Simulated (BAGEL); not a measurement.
# HF/STO-3G (density fitting with cc-pvqz-jkfit) run of SiH3Br (SMILES [SiH3]Br)

What is the vertical ionisation energy of SiH3Br at HF/STO-3G (density fitting with cc-pvqz-jkfit)? 

The calculation is run with BAGEL 1.2.2.

12 further runs of the same task are left out: 6 that didn't finish, 6 set aside as unsound or not needed. Runs told in other sessions of the task aren't counted.

**Experimental background.**

All values here refer to gaseous SiH₃Br and are taken from reference compilations.

Microwave spectroscopy gives the Si–Br bond length. One compilation lists 2.210 Å [4]; another lists 2.209 Å [3], an old value that is labelled as an equilibrium length but is probably an effective one. An effective length includes zero-point motion and would normally exceed the minimum-energy distance by a few thousandths of an ångström, more than the difference between the two entries.

Four of the molecule's six fundamentals, all from vibrational spectroscopy, are given here. The two Si–H stretches nearly coincide, with the symmetric ν₁ (a₁) at 2200 cm⁻¹ and the degenerate ν₄ (e) at 2196 cm⁻¹ [2]. The symmetric SiH₃ deformation ν₂ (a₁) lies at 930 cm⁻¹, and the Si–Br stretch ν₃ (a₁) at 430 cm⁻¹ [2]. These are observed transitions, not harmonic frequencies. Anharmonicity matters most for the Si–H stretches, whose harmonic wavenumbers lie higher by roughly 80 cm⁻¹, far more than the separation of ν₁ and ν₄.

Gas-phase measurement of the electric dipole moment gives a total of 1.33 ± 0.03 D [1].

Photoelectron spectroscopy of the gas gives a Si 2p binding energy of 108.0 eV [5], quoted as one energy for the 2p level as a whole.

Sources

[1] a printed reference work, on gas-phase electric dipole moments of inorganic molecules
[2] a printed reference work, on vibrational frequencies of small polyatomic molecules
[3] a printed reference work, on microwave rotational spectra and molecular bond lengths
[4] a printed reference work, on gas-phase molecular structures of inorganic molecules
[5] a printed reference work, on core-level binding energies from photoelectron spectroscopy

This is context; the session makes no direct comparison.

## 1. Starting point

SiH3Br has 5 atoms, charge 0, and is taken as a singlet. SMILES: `[SiH3]Br`. The shape is that of a PBE0-D4/def2-TZVP optimisation.

Bond lengths: Si1–Br2 2.219 Å, Si1–H3 1.481 Å, Si1–H4 1.481 Å, Si1–H5 1.481 Å. Angles: Br2–Si1–H3 108.4°, Br2–Si1–H4 108.4°, Br2–Si1–H5 108.4°, H3–Si1–H4 110.5°, H3–Si1–H5 110.5°, H4–Si1–H5 110.5°.

## 2. A single-point energy at HF/STO-3G (density fitting with cc-pvqz-jkfit)

Input file input.json:

```json
{ "bagel": [

{
  "title": "molecule",
  "basis": "sto-3g",
  "df_basis": "cc-pvqz-jkfit",
  "angstrom": true,
  "geometry": [
    { "atom": "Si", "xyz": [   -0.147420,    0.056100,   -0.043220 ] },
    { "atom": "Br", "xyz": [    1.853020,   -0.705130,    0.543250 ] },
    { "atom": "H", "xyz": [   -1.064550,   -0.105170,    1.107850 ] },
    { "atom": "H", "xyz": [   -0.625550,   -0.731350,   -1.202270 ] },
    { "atom": "H", "xyz": [   -0.015510,    1.485560,   -0.405610 ] }
  ]
},
{ "title": "hf", "charge": 0 },
{ "title": "print", "file": "orbitals.molden", "orbitals": true }

]}
```

Launch:

```console
$ BAGEL_NUM_THREADS=1 BAGEL input.json > input.out
```

Output:

```text
* using 1 threads per process

  ===============================================================
  ===============================================================

  *** Geometry ***

  { "atom" : "Si", "xyz" : [     -0.278583,      0.106014,     -0.081674 ] },
  { "atom" : "Br", "xyz" : [      3.501700,     -1.332503,      1.026594 ] },
  { "atom" : "H", "xyz" : [     -2.011708,     -0.198742,      2.093533 ] },
  { "atom" : "H", "xyz" : [     -1.182118,     -1.382051,     -2.271961 ] },
  { "atom" : "H", "xyz" : [     -0.029310,      2.807302,     -0.766492 ] },

  Number of auxiliary basis functions:      519

  Since a DF basis is specified, we compute 2- and 3-index integrals:
    o Being stored without compression. Storage requirement is 0.004 GB

  Number of basis functions:       30
  Number of electrons      :       52

    * METHOD: MOLECULE                             0.17

  *** RHF ***

  === Nuclear Repulsion ===
   150.8302341355

      * DIIS with orbital gradients will be used.

  === RHF iteration (sto-3g) ===
      0      -2832.01090337          0.00805007           0.03
      1      -2832.04471466          0.00137345           0.03
      2      -2832.04556908          0.00032294           0.03
      3      -2832.04564064          0.00002854           0.03
      4      -2832.04564134          0.00000372           0.03
      5      -2832.04564135          0.00000033           0.03
      6      -2832.04564135          0.00000004           0.02
      7      -2832.04564135          0.00000000           0.02
    * SCF iteration converged.

    * Permanent dipole moment:
           (    0.814337,    -0.309882,     0.238741) a.u.

    * METHOD: HF                                   0.28

    * METHOD: PRINT                                0.00

  ===============================================================
```

Run time: 0.62 s. Hardware: 1 thread of Arm Neoverse V2, shared host; peak memory 0.14 GiB.

## 3. The doublet cation

Input file hf.json:

```json
{ "bagel" : [

{
  "title" : "molecule",
  "basis" : "sto-3g",
  "df_basis" : "cc-pvqz-jkfit",
  "angstrom" : true,
  "geometry" : [
    { "atom" : "Si", "xyz" : [      -0.147420,       0.056100,      -0.043220 ] },
    { "atom" : "Br", "xyz" : [       1.853020,      -0.705130,       0.543250 ] },
    { "atom" : "H", "xyz" : [      -1.064550,      -0.105170,       1.107850 ] },
    { "atom" : "H", "xyz" : [      -0.625550,      -0.731350,      -1.202270 ] },
    { "atom" : "H", "xyz" : [      -0.015510,       1.485560,      -0.405610 ] }
  ]
},

{
  "title" : "uhf",
  "charge" : 1,
  "nopen" : 1
},

{
  "title" : "print",
  "file" : "orbitals.molden",
  "orbitals" : true
}

]}
```

Launch:

```console
$ BAGEL_NUM_THREADS=1 BAGEL hf.json > hf.out
```

Output:

```text
* using 1 threads per process

  ===============================================================
  ===============================================================

  *** Geometry ***

  { "atom" : "Si", "xyz" : [     -0.278583,      0.106014,     -0.081674 ] },
  { "atom" : "Br", "xyz" : [      3.501700,     -1.332503,      1.026594 ] },
  { "atom" : "H", "xyz" : [     -2.011708,     -0.198742,      2.093533 ] },
  { "atom" : "H", "xyz" : [     -1.182118,     -1.382051,     -2.271961 ] },
  { "atom" : "H", "xyz" : [     -0.029310,      2.807302,     -0.766492 ] },

  Number of auxiliary basis functions:      519

  Since a DF basis is specified, we compute 2- and 3-index integrals:
    o Being stored without compression. Storage requirement is 0.004 GB

  Number of basis functions:       30
  Number of electrons      :       52

    * METHOD: MOLECULE                             0.17

  *** Open-shell HF ***

  === Nuclear Repulsion ===
   150.8302341355

      * DIIS with orbital gradients will be used.

  === UHF iteration (sto-3g) ===
      0      -2831.66102324          0.02149816           0.05
      1      -2831.74273574          0.00873325           0.05
      2      -2831.75935957          0.00420879           0.05
      3      -2831.76557981          0.00202872           0.05
      4      -2831.76740741          0.00036604           0.05
      5      -2831.76750664          0.00020132           0.05
      6      -2831.76755423          0.00003662           0.05
      7      -2831.76757877          0.00002126           0.05
      8      -2831.76758684          0.00001150           0.05
      9      -2831.76758694          0.00000657           0.05
     10      -2831.76758713          0.00000135           0.05
     11      -2831.76758714          0.00000035           0.05
     12      -2831.76758714          0.00000013           0.05
     13      -2831.76758714          0.00000008           0.05
     14      -2831.76758714          0.00000002           0.05
     15      -2831.76758714          0.00000001           0.05
    * SCF iteration converged.

    * S^2 (UHF) is 0.7523

    * Permanent dipole moment:
           (    0.653014,    -0.237730,     0.157745) a.u.

    * METHOD: UHF                                  0.89

    * METHOD: PRINT                                0.00

  ===============================================================
```

It took 1.2 s on 1 thread of Arm Neoverse V2, shared host; peak memory 0.14 GiB.

## 4. What came out

At HF/STO-3G (density fitting with cc-pvqz-jkfit):

| quantity | value |
| --- | --- |
| singlet SiH3Br: total energy | -2832.04564 Eh |
| singlet SiH3Br: dipole moment | 2.30 D |
| singlet SiH3Br: HOMO energy | -8.30 eV |
| singlet SiH3Br: LUMO energy | 9.33 eV |
| singlet SiH3Br: HOMO–LUMO gap | 17.63 eV |
| doublet cation: total energy | -2831.76759 Eh |
| doublet cation: ⟨S²⟩ | 0.752 |
| vertical ionisation energy (to the doublet cation) | 7.566 eV |

**Reading.** The vertical ionisation energy comes to 7.57 eV (174 kcal/mol). The negative HOMO energy of the first species, 8.30 eV, lies 0.73 eV above that difference. In a minimal basis such a difference can be off by several eV, whatever the method.
